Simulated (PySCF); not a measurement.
# NaI (Sodium Iodide): levels of theory compared

Wanted: a comparison of 6 runs (HF/STO-3G, HF/3-21G, M06-2X/3-21G, TPSSh/6-311G**, CCSD/3-21G, CCSD/def2-TZVP) of NaI (Sodium Iodide). The job is set up through a Python script.

The results are computed with PySCF 2.14.0.

**Experimental background.**

The values below are for the diatomic molecule in the gas phase and come from reference works; they suit a general comparison better than a fine test.

The equilibrium bond length $R_e$ is $2.711\ \text{Å}$ [7]. The electric dipole moment is $9.236\ \mathrm{D}$ [5], also given as $9.24\ \mathrm{D}$ [4]. The nuclear quadrupole coupling of $^{127}\mathrm{I}$ has a magnitude of $259.87\ \mathrm{MHz}$ [8]; this is an old value, and later measurements differ from it slightly.

The dissociation energy $D_0$, counted from the vibrational ground state, is $3.00\ \mathrm{eV}$ [7]. Another compilation gives the bond energy as $297\ \mathrm{kJ\,mol^{-1}}$ [6], or about $3.1\ \mathrm{eV}$. Spin-orbit coupling in the free iodine atom lowers the dissociation limit by about $0.3\ \mathrm{eV}$, so a calculation without it gives too strong a bond. Zero-point motion matters far less, placing $D_0$ only about $0.02\ \mathrm{eV}$ below the well depth.

The first ionisation energy is listed as $7.64\ \mathrm{eV}$ [3]. An appearance potential of $8.7 \pm 0.3\ \mathrm{eV}$ for the parent ion $\mathrm{NaI^+}$, measured on the vapour [2], is an old result from linear extrapolation and lies about $1\ \mathrm{eV}$ above the photoionisation threshold; the lower value is therefore preferred. The electron affinity of the molecule is $0.865 \pm 0.01\ \mathrm{eV}$ [1].

Sources

[1] a printed reference work, on electron affinities of molecules and radicals
[2] a printed reference work, on appearance potentials of alkali halide vapours
[3] a printed reference work, on ionisation energies of gas-phase atoms and small molecules
[4] a printed reference work, on molecular shape, bond polarity and dipole moments
[5] a printed reference work, on electric dipole moments of small molecules
[6] a printed reference work, on melting points, boiling points and bond dissociation energies
[7] a printed reference work, on ionic bonding in alkali halide molecules
[8] a printed reference work, on nuclear quadrupole coupling in diatomic halides

This is context; the session makes no direct comparison.

## Step 1: The structure to begin with

The species is NaI (2 atoms), meant as a singlet with charge 0. As SMILES, `[Na][I]`. Geometry: relaxed at PBE0-D4/def2-TZVP.

Bond lengths: Na1–I2 2.715 Å.

## Step 2: Energy and forces at HF/STO-3G (run 1)

File start.xyz:

```xyz
2
INa
Na     0.000000     0.000000     0.044310
I      0.000000     0.000000     2.758810
```

File input.py:

```python
from pyscf import gto, scf

mol = gto.M(
    atom='start.xyz',
    charge=0,
    max_memory=1860,
    basis='sto-3g',
    spin=0,
    verbose=4,
)

mf = scf.RHF(mol)
mf.conv_tol = 1e-10
mf.kernel()
if not mf.converged:
    mf = mf.newton().run(mf.mo_coeff, mf.mo_occ)

etot = mf.e_tot
print('E = %.10f Eh' % etot)
grad = mf.nuc_grad_method().kernel()
dip = mf.dip_moment()
pop, q = mf.mulliken_pop()
```

On the command line:

```
$ OMP_NUM_THREADS=1 python input.py
```

The log of the run:

```text
PySCF version 2.14.0

[... 52 lines left out ...]
converged SCF energy = -7010.62469882859
[... 9 lines left out ...]
Dipole moment(X, Y, Z, Debye):  0.00000,  0.00000, -11.01788
[... 39 lines left out ...]
charge of    1I =     -0.77354
```

Run time: 1.8 s. Hardware: 1 thread of Arm Neoverse V1, shared host; peak memory 0.12 GiB.

## Step 3: Energy and forces at HF/3-21G (run 2)

File run.py:

```python
# Sodium Iodide
from pyscf import gto, scf

mol = gto.M(
    atom='''
Na   0.000000   0.000000   0.044310
I    0.000000   0.000000   2.758810
''',
    basis='3-21g',
    max_memory=1860,
    spin=0,
    verbose=4,
)

mf = scf.RHF(mol)
mf.conv_tol = 1e-10
mf.kernel()
if not mf.converged:
    mf = mf.newton().run(mf.mo_coeff, mf.mo_occ)

energy = mf.e_tot
print('E = %.10f Eh' % energy)
grad = mf.nuc_grad_method().kernel()
dip = mf.dip_moment()
pop, q = mf.mulliken_pop()
```

On the command line:

```
$ OMP_NUM_THREADS=1 python run.py
```

The log of the run:

```text
PySCF version 2.14.0

[... 52 lines left out ...]
converged SCF energy = -7048.24478239172
[... 9 lines left out ...]
Dipole moment(X, Y, Z, Debye):  0.00000,  0.00000, -10.08286
[... 47 lines left out ...]
charge of    1I =     -0.61912
```

It took 1.8 s on 1 thread of Arm Neoverse V1, shared host; peak memory 0.12 GiB.

Runs 3 to 5 aren't shown in full; the table further down has their settings and results.

## Step 4: A single-point energy at CCSD/def2-TZVP (core potential) (run 6)

File job.py:

```python
from pyscf import gto, cc

system = gto.M(
    atom=[
    ('Na', (-0.000000, 0.000000, 0.044310)),
    ('I', (0.000000, -0.000000, 2.758810)),
],
    ecp={'I': 'def2-svp'},
    basis='def2-tzvp',
    verbose=4,
    max_memory=1860,
)

myscf = system.RHF()
myscf.conv_tol = 1e-10
myscf.kernel()
if not myscf.converged:
    myscf = myscf.newton().run(myscf.mo_coeff, myscf.mo_occ)

mycc = cc.CCSD(myscf, frozen=5)
mycc.kernel()
etot = mycc.e_tot
print(f'total energy: {etot:.8f} hartree')
dip = myscf.dip_moment()
pop, q = myscf.mulliken_pop()
```

On the command line:

```
$ OMP_NUM_THREADS=1 python job.py
```

The log of the run:

```text
PySCF version 2.14.0

[... 60 lines left out ...]
converged SCF energy = -458.599180448057
[... 12 lines left out ...]
Init t2, MP2 energy = -459.264049023481  E_corr(MP2) -0.664868575423646
[... 12 lines left out ...]
CCSD converged
[... 1 line left out ...]
total energy: -459.24129860 hartree
Dipole moment(X, Y, Z, Debye):  0.00000,  0.00000, -9.56321
[... 85 lines left out ...]
charge of    1I =     -0.68138
```

Wall time 18 s (1 thread of Arm Neoverse V1, shared host); peak memory 0.41 GiB.

## Step 5: All runs side by side

| run | level | integration grid | task | energy (Eh) | dipole moment (D) of the reference | HOMO energy (eV) | LUMO energy (eV) | wall time |
| --- | --- | --- | --- | --- | --- | --- | --- | --- |
| 1 | HF/STO-3G | – | gradient | -7010.624699 | 11.02 | -3.97 | 10.02 | 1.8 s |
| 2 | HF/3-21G | – | gradient | -7048.244782 | 10.08 | -8.06 | -0.55 | 1.8 s |
| 3 | M06-2X/3-21G | 5 | gradient | -7051.679318 | 9.58 | -6.81 | -1.65 | 6.9 s |
| 4 | TPSSh/6-311G** | 5 | gradient | -7081.546343 | 9.18 | -5.42 | -2.11 | 18 s |
| 5 | CCSD/3-21G | – | energy | -7048.277758 | 10.08 | -8.06 | -0.55 | 1.1 s |
| 6 | CCSD/def2-TZVP (core potential) | – | energy | -459.241299 | 9.56 | -8.25 | -0.52 | 18 s |

## Step 6: Outcome

| quantity | value |
| --- | --- |
| run 6: total energy | -459.24130 Eh |
| run 6: dipole moment (Hartree–Fock density) | 9.56 D |
| run 6: HOMO energy (Hartree–Fock orbitals) | -8.25 eV |
| run 6: LUMO energy (Hartree–Fock orbitals) | -0.52 eV |
| run 6: HOMO–LUMO gap (Hartree–Fock orbitals) | 7.73 eV |
| run 6: correlation energy (5 core orbitals frozen) | -642.1 mEh |
| run 6: T1 diagnostic | 0.006 |

**Reading.** Over runs 1, 2, 3, 4 the dipole moment (its size) runs from 9.18 D (TPSSh/6-311G**) to 11.02 D (HF/STO-3G). The two ends differ in method and basis. Over runs 1, 2, 3, 4 the HOMO–LUMO gap runs from 3.31 eV (TPSSh/6-311G**) to 13.99 eV (HF/STO-3G). Totals of different functionals can't be ranked against each other. Some runs of one species differ in core potentials or relativity; totals across that change don't compare. In run 1 the basis is minimal, so the values are rough. In runs 1, 2, 3, 4, 5 relativity is left out where basis or elements ask for it. All runs together took 47 s, the longest 18 s.
